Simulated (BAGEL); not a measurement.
**GeCl2 (SMILES Cl[Ge]Cl): HF/3-21G (density fitting with cc-pvqz-jkfit)**

What is the energy change on altering one bond length of GeCl2 at HF/3-21G (density fitting with cc-pvqz-jkfit)? 

The calculation is run with BAGEL 1.2.2.

1 further run of the same task is left out (set aside as unsound or not needed).

**What is known from experiment.**

The values below come from reference works and concern the single bent molecule, in the gas except where a matrix is named.

Gas electron diffraction gives a Ge–Cl bond length of 2.183 Å and a Cl–Ge–Cl angle of 100.3° [2]. Both are thermal averages. Vibrational averaging makes the diffraction distance longer than the equilibrium distance r_e, by roughly 0.01 Å here, so it does not allow a direct test of r_e at the level of thousandths of an ångström.

For the ¹A₁ ground state in the gas, the symmetric stretch ν₁ is 391 cm⁻¹ and the bend ν₂ is 159 cm⁻¹ [3]. Raman spectra of the molecule isolated in solid N₂ at 5 K give ν₁ = 390 cm⁻¹ and ν₃ = 362 cm⁻¹ [4]. The ν₃ value thus belongs to a molecule perturbed by its host and is a looser guide to the free one.

The origin T₀₀ of the transition from ¹A₁ to the triplet ³B₁ lies at 22315.0 cm⁻¹ [3]. It connects vibrational ground levels, so its counterpart is an adiabatic singlet–triplet separation with zero-point energies included, not a vertical excitation.

The enthalpy of formation of the gas from the elements at 298 K is −171 ± 5 kJ/mol [1], which allows a check on energies only to within that margin.

Sources

[1] a printed reference work, on enthalpies of formation of free radicals
[2] a printed reference work, on gas-phase molecular structures, bond lengths and angles
[3] a printed reference work, on spectroscopy of triatomic heavy carbene analogs
[4] a printed reference work, on Raman vibrational frequencies of matrix-isolated small molecules

This is context; the session makes no direct comparison.

## 1. The molecule

The species is GeCl2 (3 atoms), meant as a singlet with charge 0. SMILES: `Cl[Ge]Cl`. The shape is that of a PBE0-D4/def2-TZVP optimisation.

Bond lengths: Cl1–Ge2 2.182 Å, Ge2–Cl3 2.182 Å. Angles: Cl1–Ge2–Cl3 100.0°.

## 2. A single-point energy at HF/3-21G (density fitting with cc-pvqz-jkfit)

Input file hf.json:

```json
{ "bagel": [

{
  "title": "molecule",
  "basis": "3-21g",
  "df_basis": "cc-pvqz-jkfit",
  "angstrom": true,
  "geometry": [
    { "atom": "Cl", "xyz": [   -0.065420,   -1.681680,    0.422740 ] },
    { "atom": "Ge", "xyz": [   -0.421210,    0.067170,   -0.832020 ] },
    { "atom": "Cl", "xyz": [    0.486630,    1.614500,    0.409270 ] }
  ]
},
{
  "title": "hf"
},
{
  "title": "print",
  "file": "orbitals.molden",
  "orbitals": true
}

]}
```

On the command line:

```console
$ BAGEL_NUM_THREADS=1 BAGEL hf.json > hf.out
```

Log:

```text
* using 1 threads per process

  ===============================================================
  ===============================================================

  *** Geometry ***

  { "atom" : "Cl", "xyz" : [     -0.123626,     -3.177915,      0.798863 ] },
  { "atom" : "Ge", "xyz" : [     -0.795972,      0.126933,     -1.572290 ] },
  { "atom" : "Cl", "xyz" : [      0.919597,      3.050963,      0.773408 ] },

  Number of auxiliary basis functions:      514

  Since a DF basis is specified, we compute 2- and 3-index integrals:
    o Being stored without compression. Storage requirement is 0.009 GB

  Number of basis functions:       48
  Number of electrons      :       66

    * METHOD: MOLECULE                             0.19

  *** RHF ***

  === Nuclear Repulsion ===
   309.6694478772

      * DIIS with orbital gradients will be used.

  === RHF iteration (3-21g) ===
      0      -2979.95064889          0.01061013           0.06
      1      -2980.00976547          0.00492901           0.06
      2      -2980.02101578          0.00047639           0.06
      3      -2980.02135972          0.00015346           0.06
      4      -2980.02139451          0.00003800           0.05
      5      -2980.02139602          0.00000614           0.06
      6      -2980.02139605          0.00000130           0.06
      7      -2980.02139606          0.00000016           0.06
      8      -2980.02139606          0.00000003           0.05
      9      -2980.02139606          0.00000001           0.06
     10      -2980.02139606          0.00000000           0.05
    * SCF iteration converged.

    * Permanent dipole moment:
           (    0.633412,    -0.101131,     1.251217) a.u.

    * METHOD: HF                                   0.77

    * METHOD: PRINT                                0.01

  ===============================================================
```

Wall time 1.4 s (1 thread of AMD EPYC 7R43 (Zen 3), shared host); peak memory 0.086 GiB.

## 3. The distorted shape

Input file hf.json:

```json
{ "bagel": [

{
  "title": "molecule",
  "basis": "3-21g",
  "df_basis": "cc-pvqz-jkfit",
  "angstrom": true,
  "geometry": [
    { "atom": "Cl", "xyz": [    0.219208,   -3.080741,    1.426534 ] },
    { "atom": "Ge", "xyz": [   -0.421210,    0.067170,   -0.832020 ] },
    { "atom": "Cl", "xyz": [    0.486630,    1.614500,    0.409270 ] }
  ]
},
{ "title": "hf" },
{ "title": "print", "file": "orbitals.molden", "orbitals": true }

]}
```

On the command line:

```console
$ BAGEL_NUM_THREADS=1 BAGEL hf.json > hf.out
```

Log:

```text
* using 1 threads per process

  ===============================================================
  ===============================================================

  *** Geometry ***

  { "atom" : "Cl", "xyz" : [      0.414243,     -5.821757,      2.695759 ] },
  { "atom" : "Ge", "xyz" : [     -0.795972,      0.126933,     -1.572290 ] },
  { "atom" : "Cl", "xyz" : [      0.919597,      3.050963,      0.773408 ] },

  Number of auxiliary basis functions:      514

  Since a DF basis is specified, we compute 2- and 3-index integrals:
    o Being stored without compression. Storage requirement is 0.009 GB

  Number of basis functions:       48
  Number of electrons      :       66

    * METHOD: MOLECULE                             0.35

  *** RHF ***

  === Nuclear Repulsion ===
   237.0488985586

      * DIIS with orbital gradients will be used.

  === RHF iteration (3-21g) ===
      0      -2979.77860561          0.01231409           0.07
      1      -2979.81388839          0.01379798           0.06
      2      -2979.90187465          0.00146178           0.06
      3      -2979.90381739          0.00066386           0.06
      4      -2979.90435883          0.00032571           0.06
      5      -2979.90460454          0.00013405           0.06
      6      -2979.90464939          0.00003182           0.07
      7      -2979.90465178          0.00001053           0.06
      8      -2979.90465197          0.00000375           0.06
      9      -2979.90465199          0.00000137           0.06
     10      -2979.90465199          0.00000056           0.06
     11      -2979.90465199          0.00000035           0.06
     12      -2979.90465199          0.00000021           0.06
     13      -2979.90465199          0.00000008           0.06
     14      -2979.90465199          0.00000003           0.06
     15      -2979.90465199          0.00000002           0.06
     16      -2979.90465199          0.00000001           0.06
    * SCF iteration converged.

    * Permanent dipole moment:
           (    1.186568,    -3.527803,     3.432875) a.u.

    * METHOD: HF                                   1.21

    * METHOD: PRINT                                0.01

  ===============================================================
```

It took 2.1 s on 1 thread of AMD EPYC 7R43 (Zen 3), shared host; peak memory 0.088 GiB.

## 4. Summary of results

At HF/3-21G (density fitting with cc-pvqz-jkfit):

| quantity | value |
| --- | --- |
| first shape: total energy | -2980.02140 Eh |
| first shape: dipole moment | 3.57 D |
| first shape: HOMO energy | -10.75 eV |
| first shape: LUMO energy | -0.62 eV |
| first shape: HOMO–LUMO gap | 10.14 eV |
| distorted shape: total energy | -2979.90465 Eh |
| distorted shape: dipole moment | 12.87 D |
| distorted shape: HOMO energy | -8.35 eV |
| distorted shape: LUMO energy | -2.66 eV |
| distorted shape: HOMO–LUMO gap | 5.68 eV |
| energy change with the Cl1–Ge2 bond stretched from 2.182 to 3.927 Å | 3.177 eV |

In words: One bond (distorted shape) is far stretched, which a spin-restricted single reference describes badly; a broken-symmetry solution may lie lower. With the Cl1–Ge2 bond stretched from 2.182 to 3.927 Å the energy rises by 3.18 eV (73 kcal/mol). The first shape isn't relaxed at this level, so the change isn't measured from a minimum. A restricted reference can't describe the breaking bond well at this length.
